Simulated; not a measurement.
# F atom: energies up the ladder

Wanted for F atom: energies up the ladder. Spin multiplicity 2.

Method: the levels named in each step.

**Experimental background.**

All values here are for the free gaseous atom and are compiled values from reference works.

Thermochemistry gives the enthalpy of forming the atom from F₂, which is half the dissociation enthalpy of the molecule. At 0 K it is 77.3 ± 0.3 kJ/mol [3], and at 298 K it is 79.4 ± 0.3 kJ/mol [3]. The rise of 2.1 kJ/mol arises because the heat content of one atom grows faster with temperature than that of half a molecule of F₂. Another compilation gives a standard value of 79.38 ± 0.3 kJ/mol [1]. A third gives 18.860 kcal/mol at 298.15 K [2], which is lower by about 0.5 kJ/mol. This lies outside the stated uncertainty of the other two and looks like an older value, so the higher ones are to be preferred. A static calculation without spin-orbit coupling should lie above the 0 K value by roughly 4 kJ/mol, of which about 2.7 is half the zero-point energy of F₂ and about 1.6 the spin-orbit lowering of the atom's ground level.

Electron attachment gives an electron affinity of 3.40 eV [4], also listed as 328.0 kJ/mol released [6]. The electron gain enthalpy is tabulated as −328 kJ/mol [5], the negative sign marking an exothermic process. The three entries agree once units and sign are allowed for.

Ionisation of the neutral atom gives a first ionisation energy of 17.4228 eV [7]. The other entries are 17.4 eV [8] and 1.681 MJ/mol [9], and both match it within their rounding.

Sources

[1] a printed reference work, on thermochemical data of elements and inorganic compounds
[2] a printed reference work, on heats of formation and dissociation energies
[3] a printed reference work, on dissociative photoionization thermochemistry of fluorinated ethenes
[4] a printed reference work, on atomic ionization potentials, electron affinities and ionic radii
[5] a printed reference work, on thermochemical and bond data for chemistry students
[6] a printed reference work, on lattice energies and thermochemistry of alkali halides
[7] a printed reference work, on physical constants and atomic properties of light elements
[8] a printed reference work, on ionization and excitation processes in gas plasmas
[9] a printed reference work, on ionisation energies and electronegativities of the elements

This is context; the session makes no direct comparison.

## (1) Starting point

As a file:

```xyz
1

F     0.0000    0.0000    0.0000
```

## (2) Single point, PBE0/def2-TZVPP

input.yaml

```yaml
crystal:
  periodic: [false, false, false]
  atoms:
    - { symbol: F, position_ang: [0.0, 0.0, 0.0] }
magnetization:
  spin_polarized: true
  initial_magnetization: 1
basis:
  gaussian: { orbitals: def2-TZVPP }
hamiltonian:
  xc: pbe0
```

Run with:

```bash
> dft run input.yaml --threads 1 --pin off --max-ram 2560MiB --backend cpu --events-out ev --progress --plain --runs-dir out
```

The program printed:

```text
Warning: RAYON_NUM_THREADS=1 ignored (pool sized by the plan → 1); use --threads N
Engine: dft, aarch64-unknown-linux-gnu
Functional definition: PBE0
  parameter a = 0.25
  parameter kappa = 0.804
  parameter beta = 0.06672455060314922
  exchange = (1 - a)*pbe_x(kappa = kappa, mu = beta*pi^2/3) + a*exact_x
  correlation = pbe_c(beta = beta)
156 factors; their error is unknown
mean field evaluation 1: about -2712.2073 eV, gradient 7.1e0 eV
mean field evaluation 2: about -2712.2961 eV, gradient 2.3e0 eV
mean field evaluation 4: about -2712.3095 eV, gradient 4.9e-2 eV
mean field evaluation 8: about -2712.3268 eV, gradient 1.9e-3 eV
mean field -2712.32683015 eV, -99.6761725267 hartree, gradient 5.5e-6 eV, S^2 0.751638; 0 other end points of the search recorded, 0 dependent functions left out
reference -2712.32683637 eV, -99.6761727553 hartree; 5, 4 occupied and 26, 27 virtual orbitals, 156 factors
Total energy: -2712.32683637 eV, -99.6761727553 hartree
```

Wall time 0.35 s (1 thread of Arm Neoverse N1, shared host); peak memory 0.064 GiB.

## (3) Single point, PBE/def2-TZVPP

Changes to input.yaml since step 2:

```diff
@@ -10,2 +10,2 @@
 hamiltonian:
-  xc: pbe0
+  xc: pbe
```

Run with:

```bash
> dft run input.yaml --threads 1 --pin off --max-ram 2560MiB --backend cpu --events-out ev --progress --plain --runs-dir out
```

The program printed:

```text
Warning: RAYON_NUM_THREADS=1 ignored (pool sized by the plan → 1); use --threads N
[... 1 set-up line as earlier in the session ...]
Functional definition: PBE
[... 2 set-up lines as earlier in the session ...]
  exchange = pbe_x(kappa = kappa, mu = beta*pi^2/3)
[... 1 set-up line as earlier in the session ...]
156 factors; their error is unknown
mean field evaluation 1: about -2712.0009 eV, gradient 8.0e0 eV
mean field evaluation 2: about -2712.0448 eV, gradient 6.0e0 eV
mean field evaluation 4: about -2712.1359 eV, gradient 2.6e-2 eV
mean field evaluation 8: about -2712.1350 eV, gradient 4.3e-4 eV
mean field evaluation 16: about -2712.1350 eV, gradient 9.4e-3 eV
mean field -2712.13499483 eV, -99.6691227088 hartree, gradient 2.7e-5 eV, S^2 0.751267; 2 other end points of the search recorded, 0 dependent functions left out
reference -2712.13500270 eV, -99.6691229982 hartree; 5, 4 occupied and 26, 27 virtual orbitals, 156 factors
Total energy: -2712.13500270 eV, -99.6691229982 hartree
```

It took 0.59 s on 1 thread of Arm Neoverse N1, shared host; peak memory 0.063 GiB.

## (4) Single point, r2SCAN/def2-TZVPP

Changes to input.yaml since step 3:

```diff
@@ -10,2 +10,2 @@
 hamiltonian:
-  xc: pbe
+  xc: r2scan
```

Run with:

```bash
> dft run input.yaml --threads 1 --pin off --max-ram 2560MiB --backend cpu --events-out ev --progress --plain --runs-dir out
```

The program printed:

```text
Warning: RAYON_NUM_THREADS=1 ignored (pool sized by the plan → 1); use --threads N
[... 1 set-up line as earlier in the session ...]
Functional definition: r2SCAN
  parameter k0 = 0.174
  parameter k1 = 0.065
  parameter a1 = 4.9479
  exchange = r2scan_x(k0 = k0, k1 = k1, a1 = a1)
  correlation = r2scan_c
156 factors; their error is unknown
mean field evaluation 1: about -2713.5750 eV, gradient 8.7e0 eV
mean field evaluation 2: about -2713.6721 eV, gradient 4.8e0 eV
mean field evaluation 4: about -2713.7278 eV, gradient 3.1e-2 eV
mean field evaluation 8: about -2713.7272 eV, gradient 8.3e-4 eV
mean field -2713.72718501 eV, -99.7276346189 hartree, gradient 6.9e-6 eV, S^2 0.752222; 0 other end points of the search recorded, 0 dependent functions left out
reference -2713.72718709 eV, -99.7276346952 hartree; 5, 4 occupied and 26, 27 virtual orbitals, 156 factors
Total energy: -2713.72718709 eV, -99.7276346952 hartree
```

It took 0.98 s on 1 thread of Arm Neoverse N1, shared host; peak memory 0.073 GiB.

## (5) Single point, B3LYP/def2-TZVPP

Changes to input.yaml since step 4:

```diff
@@ -10,2 +10,2 @@
 hamiltonian:
-  xc: r2scan
+  xc: { name: B3LYP }
```

Run with:

```bash
> dft run input.yaml --threads 1 --pin off --max-ram 2560MiB --backend cpu --events-out ev --progress --plain --runs-dir out
```

The program printed:

```text
Warning: RAYON_NUM_THREADS=1 ignored (pool sized by the plan → 1); use --threads N
[... 1 set-up line as earlier in the session ...]
Functional definition: B3LYP
  parameter a0 = 0.2
  parameter ax = 0.72
  parameter ac = 0.81
  exchange = (1 - a0 - ax)*slater_x + ax*b88_x + a0*exact_x
  correlation = (1 - ac)*vwn_rpa_c + ac*lyp_c
156 factors; their error is unknown
mean field evaluation 1: about -2714.7688 eV, gradient 7.1e0 eV
mean field evaluation 2: about -2714.8413 eV, gradient 3.4e0 eV
mean field evaluation 4: about -2714.8705 eV, gradient 3.8e-2 eV
mean field evaluation 8: about -2714.8839 eV, gradient 1.3e-3 eV
mean field -2714.88393951 eV, -99.7701445627 hartree, gradient 2.5e-6 eV, S^2 0.751503; 0 other end points of the search recorded, 0 dependent functions left out
reference -2714.88401207 eV, -99.7701472290 hartree; 5, 4 occupied and 26, 27 virtual orbitals, 156 factors
Total energy: -2714.88401207 eV, -99.7701472290 hartree
```

Wall time 0.37 s (1 thread of Arm Neoverse N1, shared host); peak memory 0.064 GiB.

## (6) Single point, wB97M-V/def2-TZVPP

Changes to input.yaml since step 5:

```diff
@@ -10,2 +10,2 @@
 hamiltonian:
-  xc: { name: B3LYP }
+  xc: { name: wB97M-V }
```

Run with:

```bash
> dft run input.yaml --threads 1 --pin off --max-ram 2560MiB --backend cpu --events-out ev --progress --plain --runs-dir out
```

The program printed (excerpt; [...] marks lines left out):

```text
Warning: RAYON_NUM_THREADS=1 ignored (pool sized by the plan → 1); use --threads N
[...]
Functional definition: wB97M-V
[...]
  gx(w, u) = 1 - cx + cx01*u + cx10*w
  gss(w, u) = css00 + css04*u^4 + css10*w + css20*w^2 + css43*w^4*u^3
  gos(w, u) = cos00 + cos10*w + (cos20 + cos21*u)*w^2 + (cos60 + cos61*u)*w^6
[...]
      + integral(e_c_pw_mod_opposite_spin*gos(b97_w_opposite, b97_u_opposite)) + vv10(b, c)
156 factors; their error is unknown
27 factors; integrals over basis functions are off by at most 9.0e-5 eV
[...]
mean field -2714.20709316 eV, -99.7452709179 hartree, gradient 1.7e-5 eV, S^2 0.751652; 0 other end points of the search recorded, 0 dependent functions left out
reference -2714.20710292 eV, -99.7452712767 hartree; 5, 4 occupied and 26, 27 virtual orbitals, 156 factors
Total energy: -2714.20710292 eV, -99.7452712767 hartree
```

It took 0.96 s on 1 thread of Arm Neoverse N1, shared host; peak memory 0.088 GiB.

## (7) Single point, B2PLYP/def2-TZVPP

Changes to input.yaml since step 6:

```diff
@@ -10,2 +10,2 @@
 hamiltonian:
-  xc: { name: wB97M-V }
+  xc: { name: B2PLYP }
```

Run with:

```bash
> dft run input.yaml --threads 1 --pin off --max-ram 2560MiB --backend cpu --events-out ev --progress --plain --runs-dir out
```

The program printed:

```text
Warning: RAYON_NUM_THREADS=1 ignored (pool sized by the plan → 1); use --threads N
[... 1 set-up line as earlier in the session ...]
Functional definition: B2PLYP
  parameter a = 0.53
  parameter c = 0.27
  exchange = (1 - a)*b88_x + a*exact_x
  correlation = (1 - c)*lyp_c + c*(mp2_os + mp2_ss)
205 factors; integrals over basis functions are off by at most 1.8e-4 eV
mean field evaluation 1: about -2711.7007 eV, gradient 7.0e0 eV
mean field evaluation 2: about -2711.7010 eV, gradient 7.0e0 eV
mean field evaluation 4: about -2711.8063 eV, gradient 2.0e-1 eV
mean field evaluation 8: about -2711.8066 eV, gradient 2.1e-3 eV
mean field -2711.80658714 eV, -99.6570539489 hartree, gradient 9.4e-7 eV, S^2 0.752226; 0 other end points of the search recorded, 0 dependent functions left out
1 core orbitals not correlated: weight in the atoms' cores, before any rotation towards them, 1.000 or more for the frozen orbitals, at most 0.000 for the correlated occupied ones
reference -2711.80663557 eV, -99.6570557288 hartree; 4, 3 occupied and 26, 27 virtual orbitals, 205 factors
second order -6.19973553 eV of doubles, -0.00000000 eV of singles
Total energy: -2713.48056417 eV, -99.7185714700 hartree
```

Wall time 0.46 s (1 thread of Arm Neoverse N1, shared host); peak memory 0.069 GiB.

## (8) Single point, LDA/def2-TZVPP

Changes to input.yaml since step 7:

```diff
@@ -10,2 +10,2 @@
 hamiltonian:
-  xc: { name: B2PLYP }
+  xc: lda
```

Run with:

```bash
> dft run input.yaml --threads 1 --pin off --max-ram 2560MiB --backend cpu --events-out ev --progress --plain --runs-dir out
```

The program printed:

```text
Warning: RAYON_NUM_THREADS=1 ignored (pool sized by the plan → 1); use --threads N
[... 1 set-up line as earlier in the session ...]
Functional definition: SPW92
  exchange = slater_x
  correlation = pw_c
156 factors; their error is unknown
mean field evaluation 1: about -2696.6649 eV, gradient 7.1e0 eV
mean field evaluation 2: about -2696.4982 eV, gradient 1.1e1 eV
mean field evaluation 4: about -2696.7523 eV, gradient 2.8e0 eV
mean field evaluation 8: about -2696.7669 eV, gradient 9.6e-3 eV
mean field evaluation 16: about -2696.7672 eV, gradient 2.2e-4 eV
mean field -2696.76688143 eV, -99.1043549583 hartree, gradient 4.1e-6 eV, S^2 0.751176; 1 other end points of the search recorded, 0 dependent functions left out
reference -2696.76688844 eV, -99.1043552158 hartree; 5, 4 occupied and 26, 27 virtual orbitals, 156 factors
Total energy: -2696.76688844 eV, -99.1043552158 hartree
```

Run time: 0.29 s. Hardware: 1 thread of Arm Neoverse N1, shared host; peak memory 0.06 GiB.

## (9) Single point, PBE0/def2-SVP

Changes to input.yaml since step 8:

```diff
@@ -8,4 +8,4 @@
 basis:
-  gaussian: { orbitals: def2-TZVPP }
+  gaussian: { orbitals: def2-SVP }
 hamiltonian:
-  xc: lda
+  xc: pbe0
```

Run with:

```bash
> dft run input.yaml --threads 1 --pin off --max-ram 2560MiB --backend cpu --events-out ev --progress --plain --runs-dir out
```

The program printed (excerpt; [...] marks lines left out):

```text
Warning: RAYON_NUM_THREADS=1 ignored (pool sized by the plan → 1); use --threads N
[... 7 set-up lines as earlier in the session ...]
71 factors; integrals over basis functions are off by at most 8.0e-5 eV
mean field evaluation 1: about -2708.8031 eV, gradient 4.8e0 eV
mean field evaluation 2: about -2708.8592 eV, gradient 1.7e0 eV
mean field evaluation 4: about -2708.8677 eV, gradient 2.0e-2 eV
mean field evaluation 8: about -2708.8679 eV, gradient 1.6e-4 eV
mean field -2708.86786832 eV, -99.5490580241 hartree, gradient 3.3e-6 eV, S^2 0.751072; 0 other end points of the search recorded, 0 dependent functions left out
reference -2708.86787035 eV, -99.5490580989 hartree; 5, 4 occupied and 9, 10 virtual orbitals, 71 factors
Total energy: -2708.86787035 eV, -99.5490580989 hartree
```

Wall time 0.25 s (1 thread of Arm Neoverse N1, shared host); peak memory 0.061 GiB.

## (10) Single point, PBE/def2-SVP

Changes to input.yaml since step 9:

```diff
@@ -10,2 +10,2 @@
 hamiltonian:
-  xc: pbe0
+  xc: pbe
```

Run with:

```bash
> dft run input.yaml --threads 1 --pin off --max-ram 2560MiB --backend cpu --events-out ev --progress --plain --runs-dir out
```

The program printed (excerpt; [...] marks lines left out):

```text
Warning: RAYON_NUM_THREADS=1 ignored (pool sized by the plan → 1); use --threads N
[... 6 set-up lines as earlier in the session ...]
128 factors; their error is unknown
mean field evaluation 1: about -2708.5246 eV, gradient 5.9e0 eV
mean field evaluation 2: about -2708.5635 eV, gradient 4.6e0 eV
mean field evaluation 4: about -2708.6238 eV, gradient 6.1e-3 eV
mean field evaluation 8: about -2708.6148 eV, gradient 1.5e-5 eV
mean field evaluation 16: about -2708.4672 eV, gradient 7.1e0 eV
mean field evaluation 32: about -2708.6148 eV, gradient 4.3e-5 eV
mean field -2708.61478456 eV, -99.5397573677 hartree, gradient 4.3e-5 eV, S^2 0.750814; 4 other end points of the search recorded, 0 dependent functions left out
reference -2708.61478727 eV, -99.5397574673 hartree; 5, 4 occupied and 9, 10 virtual orbitals, 128 factors
Total energy: -2708.61478727 eV, -99.5397574673 hartree
```

Run time: 0.49 s. Hardware: 1 thread of Arm Neoverse N1, shared host; peak memory 0.06 GiB.

## (11) Single point, CCSD(T)/def2-TZVPP

Changes to input.yaml since step 10:

```diff
@@ -8,4 +8,6 @@
 basis:
-  gaussian: { orbitals: def2-SVP }
-hamiltonian:
-  xc: pbe
+  gaussian: { orbitals: def2-TZVPP }
+correlation:
+  method: ccsd_t
+scf:
+  omitted_lower_state_checks: [cluster_reference]
```

Run with:

```bash
> dft run input.yaml --threads 1 --pin off --max-ram 2560MiB --backend cpu --events-out ev --progress --plain --runs-dir out
```

The program printed (excerpt; [...] marks lines left out):

```text
Warning: RAYON_NUM_THREADS=1 ignored (pool sized by the plan → 1); use --threads N
[...]
Functional definition: HF
[...]
205 factors; integrals over basis functions are off by at most 1.8e-4 eV
[...]
mean field -2705.13284638 eV, -99.4117984997 hartree, gradient 7.7e-6 eV, S^2 0.753678; 3 other end points of the search recorded, 0 dependent functions left out
1 core orbitals not correlated: weight in the atoms' cores, before any rotation towards them, 1.000 or more for the frozen orbitals, at most 0.000 for the correlated occupied ones
reference -2705.13284638 eV, -99.4117984997 hartree; 4, 3 occupied and 26, 27 virtual orbitals, 205 factors
second order -5.38212672 eV of doubles, -0.00000000 eV of singles
cycle   1  -5.62210063 eV  change   -2.4e-1 eV  update   2.6e-2
[...]
cycle   8  -5.70957158 eV  change    3.3e-6 eV  update   2.8e-6
perturbative correction -0.09345698 eV, -0.0034344807 hartree
Total energy: -2710.93587495 eV, -99.6250558659 hartree
Checks for a lower state left out: cluster_reference
```

It took 0.81 s on 1 thread of Arm Neoverse N1, shared host; peak memory 0.079 GiB.

## (12) Single point, CCSD(T)/def2-QZVPP

Changes to input.yaml since step 11:

```diff
@@ -8,3 +8,3 @@
 basis:
-  gaussian: { orbitals: def2-TZVPP }
+  gaussian: { orbitals: def2-QZVPP.json }
 correlation:
```

Run with:

```bash
> dft run input.yaml --threads 1 --pin off --max-ram 2560MiB --backend cpu --events-out ev --progress --plain --runs-dir out
```

The program printed (excerpt; [...] marks lines left out):

```text
Warning: RAYON_NUM_THREADS=1 ignored (pool sized by the plan → 1); use --threads N
[...]
[... 1 set-up line as earlier in the session ...]
[...]
361 factors; integrals over basis functions are off by at most 1.2e-4 eV
[...]
mean field -2705.24409950 eV, -99.4158869761 hartree, gradient 8.8e-7 eV, S^2 0.754034; 3 other end points of the search recorded, 0 dependent functions left out
1 core orbitals not correlated: weight in the atoms' cores, before any rotation towards them, 1.000 or more for the frozen orbitals, at most 0.000 for the correlated occupied ones
reference -2705.24409950 eV, -99.4158869761 hartree; 4, 3 occupied and 52, 53 virtual orbitals, 361 factors
second order -5.99185488 eV of doubles, -0.00000000 eV of singles
cycle   1  -6.18603021 eV  change   -1.9e-1 eV  update   2.7e-2
[...]
cycle   8  -6.27635172 eV  change    4.8e-6 eV  update   5.0e-6
perturbative correction -0.12628429 eV, -0.0046408619 hartree
Total energy: -2711.64673550 eV, -99.6511795093 hartree
Checks for a lower state left out: cluster_reference
```

Run time: 2 s. Hardware: 1 thread of Arm Neoverse N1, shared host; peak memory 0.15 GiB.

## (13) Extrapolation to the basis-set limit

CCSD(T)/CBS estimate, frozen core: CCSD(T) correlation extrapolated, from def2-TZVPP and def2-QZVPP: mean field -2705.2594 eV, total -2712.1062 eV. The exponents are 7.88 (mean field) and 2.97 (correlation).

## (14) Total energies

```csv
level,energy (eV),CPU time
PBE0/def2-TZVPP,-2712.3268,0.33 s
PBE/def2-TZVPP,-2712.1350,0.57 s
r2SCAN/def2-TZVPP,-2713.7272,0.95 s
B3LYP/def2-TZVPP,-2714.8840,0.35 s
wB97M-V/def2-TZVPP,-2714.2071,0.94 s
B2PLYP/def2-TZVPP,-2713.4806,0.43 s
LDA/def2-TZVPP,-2696.7669,0.25 s
PBE0/def2-SVP,-2708.8679,0.24 s
PBE/def2-SVP,-2708.6148,0.47 s
CCSD(T)/def2-TZVPP,-2710.9359,0.79 s
CCSD(T)/def2-QZVPP,-2711.6467,1.9 s
CCSD(T)/CBS,-2712.1062,-
```

## (15) Summary of results

| quantity | value |
| --- | --- |
| energy at CCSD(T)/CBS | -2712.106 eV |

What this shows: These totals serve in differences with atoms or fragments at the same level; alone they don't rank the methods.
